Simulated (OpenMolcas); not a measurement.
**One shape, several levels: HS (SMILES [SH])**

Wanted: a comparison of 3 runs (UHF/pcseg-0, U-r2SCAN/pcseg-0, UPBE0/pcseg-0) of HS. 

The calculation is run with OpenMolcas 26.06.

**Experimental background.**

HS is a diatomic radical with a single S–H σ bond and an unpaired electron in a π orbital that is essentially a sulfur 3p lone-pair orbital. All values here are taken from reference works.

The ground-state bond length is 1.341 Å [9], in line with the usual equilibrium distance. The harmonic frequency of the same state is 2697.0 cm⁻¹ [9]; this is an older value, and later measurements run from about the same figure to some 15 cm⁻¹ above it. The bond dissociation energy D₀ is given as 3.53 eV [8], which is low against the usual value of about 3.6 eV. As a D₀, it is smaller than the well depth of a calculated potential curve by the zero-point energy, about 0.17 eV.

The bond is only weakly polar, with a dipole moment of 0.758 D [7].

Removing an electron from the π shell takes 10.4219 ± 0.0004 eV [4]. Adding one fills that shell and gives closed-shell HS⁻; the electron affinity is listed as 2.319 ± 0.01 eV [5] and as 2.314 eV [6], a difference that lies within the uncertainty of the first.

For the gas-phase enthalpy of formation, the values are 143.0 ± 0.8 kJ/mol at 298 K [3], 138.5 ± 8 kJ/mol at 298 K [2] and 145 ± 20 kJ/mol [1]. They span 6.5 kJ/mol and agree within their uncertainties, the first being much the most tightly bounded.

Sources

[1] a printed reference work, on thermochemical and electrochemical data tables
[2] a printed reference work, on heats of formation of free radicals
[3] a printed reference work, on enthalpies of formation of free radicals
[4] a printed reference work, on ionisation energies of gas-phase atoms and small molecules
[5] a printed reference work, on electron affinities from negative-ion charge transfer reactions
[6] a printed reference work, on electron affinities and ionization of atoms and molecules
[7] a printed reference work, on electric dipole moments of small molecules
[8] a printed reference work, on spectroscopic constants of diatomic molecules
[9] a printed reference work, on ab initio calculations of small molecule properties

The runs below aren't set against these values.

### 1 The system as given

HS has 2 atoms, charge 0, and is taken as a doublet. SMILES: `[SH]`. The S1–H2 distance was set to 1.682 Å, away from the relaxed value.

Bond lengths: S1–H2 1.682 Å.

### 2 A single-point energy at UHF/pcseg-0 (run 1)

The input, run.input:

```
&GATEWAY
  BasLib=$CurrDir
  Coord
  2
  angstrom
  S        0.861880      -0.281728       0.443211
  H       -0.574560       0.187810      -0.295460
  Basis=pcseg-0
  Group=NoSym

&SEWARD

&SCF
  UHF
  Spin=2
  Thresholds=1e-10 1e-07 1e-07 1e-05
  PrOrbitals=1 1
```

The basis set pcseg-0 is read from a file made from the Basis Set Exchange's data (not shown).

On the command line:

```
$ export MOLCAS_MEM=1860
$ pymolcas run.input > run.log
```

Log:

```text
--- Start Module: gateway ---
[...]
--- Stop Module: gateway /rc=_RC_ALL_IS_WELL_ ---
--- Start Module: seward ---
[...]
      Basis functions           15
--- Stop Module: seward /rc=_RC_ALL_IS_WELL_ ---
--- Start Module: scf ---
[...]
       Convergence after  12 Iterations
[...]
::    Total SCF energy                               -397.5472312722
[...]
      Total spin, S                                     0.5282803347
[...]
      Total electronic charge=   17.000000
      Total            charge=   -0.000000
[...]
      Dipole Moment (debye):
      Origin of the operator (angstrom)=    0.8180   -0.2674    0.4206
                   X= -9.8515E-01               Y=  3.2202E-01               Z= -5.0660E-01           Total=  1.1536E+00
      Quadrupole Moment (debye*angstrom):
[...]
--- Stop Module: scf /rc=_RC_ALL_IS_WELL_ ---
[...]
```

It took 1.7 s on 1 thread of Arm Neoverse V1, shared host; peak memory 0.37 GiB.

### 3 A single-point energy at U-r2SCAN/pcseg-0 (run 2)

The input, run.input:

```
>>> EXPORT MOLCAS_PRINT=2

&GATEWAY
 BasLib
 $CurrDir
 Coord
 2
 angstrom
 S        0.861880      -0.281728       0.443211
 H       -0.574560       0.187810      -0.295460
 Basis
 pcseg-0
 Group
 NoSym

&SEWARD
 GridInput
 Grid=UltraFine
 End of Grid

&SCF
 UHF
 Spin
 2
 KSDFT
 2
 1.0 MGGA_X_R2SCAN
 1.0 MGGA_C_R2SCAN
 Thresholds
 1e-10 1e-07 1e-07 1e-05
 PrOrbitals
 1 1
```

The basis set pcseg-0 is read from a file made from the Basis Set Exchange's data (not shown).

On the command line:

```
$ export MOLCAS_MEM=1860
$ pymolcas run.input > run.log
```

Log:

```text
--- Start Module: gateway ---
[...]
--- Stop Module: gateway /rc=_RC_ALL_IS_WELL_ ---
--- Start Module: seward ---
[...]
      Basis functions           15
--- Stop Module: seward /rc=_RC_ALL_IS_WELL_ ---
--- Start Module: scf ---
[...]
       Convergence after  43 Iterations
[...]
::    Total KS-DFT energy                            -398.2053669660
[...]
      Total spin, S                                     0.5022003464
[...]
      Total electronic charge=   17.000000
      Total            charge=   -0.000000
[...]
      Dipole Moment (debye):
      Origin of the operator (angstrom)=    0.8180   -0.2674    0.4206
                   X= -1.0641E+00               Y=  3.4781E-01               Z= -5.4718E-01           Total=  1.2460E+00
      Quadrupole Moment (debye*angstrom):
[...]
--- Stop Module: scf /rc=_RC_ALL_IS_WELL_ ---
[...]
```

Run time: 11 s. Hardware: 1 thread of Arm Neoverse V1, shared host; peak memory 0.37 GiB.

### 4 A single-point energy at UPBE0/pcseg-0 (run 3)

The input, run.inp:

```
* HS Kohn-Sham DFT
>>> EXPORT MOLCAS_PRINT=2

&gateway
  baslib
  $CurrDir
  coord
  2
  angstrom
  S        0.861880      -0.281728       0.443211
  H       -0.574560       0.187810      -0.295460
  basis
  pcseg-0
  group
  NoSym

&seward
  gridinput
  Grid=UltraFine
  End of Grid

&scf
  uhf
  spin
  2
  ksdft
  PBE0
  thresholds
  1e-10 1e-07 1e-07 1e-05
  prorbitals
  1 1
```

The basis set pcseg-0 is read from a file made from the Basis Set Exchange's data (not shown).

On the command line:

```
$ export MOLCAS_MEM=1860
$ pymolcas run.inp > run.log
```

Log:

```text
--- Start Module: gateway ---
[...]
--- Stop Module: gateway /rc=_RC_ALL_IS_WELL_ ---
--- Start Module: seward ---
[...]
      Basis functions           15
--- Stop Module: seward /rc=_RC_ALL_IS_WELL_ ---
--- Start Module: scf ---
[...]
       Convergence after  11 Iterations
[...]
::    Total KS-DFT energy                            -398.0921006743
[...]
      Total spin, S                                     0.5019587872
[...]
      Total electronic charge=   17.000000
      Total            charge=   -0.000000
[...]
      Dipole Moment (debye):
      Origin of the operator (angstrom)=    0.8180   -0.2674    0.4206
                   X= -1.0289E+00               Y=  3.3631E-01               Z= -5.2909E-01           Total=  1.2048E+00
      Quadrupole Moment (debye*angstrom):
[...]
--- Stop Module: scf /rc=_RC_ALL_IS_WELL_ ---
[...]
```

Run time: 3.3 s. Hardware: 1 thread of Arm Neoverse V1, shared host; peak memory 0.37 GiB.

### 5 The series

| run | level | integration grid | energy (Eh) | dipole moment (D) | HOMO energy (eV) | LUMO energy (eV) | wall time |
| --- | --- | --- | --- | --- | --- | --- | --- |
| 1 | UHF/pcseg-0 | – | -397.547231 | 1.15 | -10.26 | 0.35 | 1.7 s |
| 2 | U-r2SCAN/pcseg-0 | UltraFine | -398.205367 | 1.25 | -6.18 | -5.35 | 11 s |
| 3 | UPBE0/pcseg-0 | UltraFine | -398.092101 | 1.20 | -7.23 | -4.45 | 3.3 s |

### 6 Results

| quantity | value |
| --- | --- |
| run 3: total energy | -398.09210 Eh |
| run 3: dipole moment | 1.20 D |
| run 3: HOMO energy (highest over α and β) | -7.23 eV |
| run 3: LUMO energy (lowest over α and β) | -4.45 eV |
| run 3: ⟨S²⟩ | 0.754 |

The dipole moment (its size) runs from 1.15 D (UHF/pcseg-0) to 1.25 D (U-r2SCAN/pcseg-0). Totals of different functionals can't be ranked against each other. All runs together took 16 s, the longest 11 s.
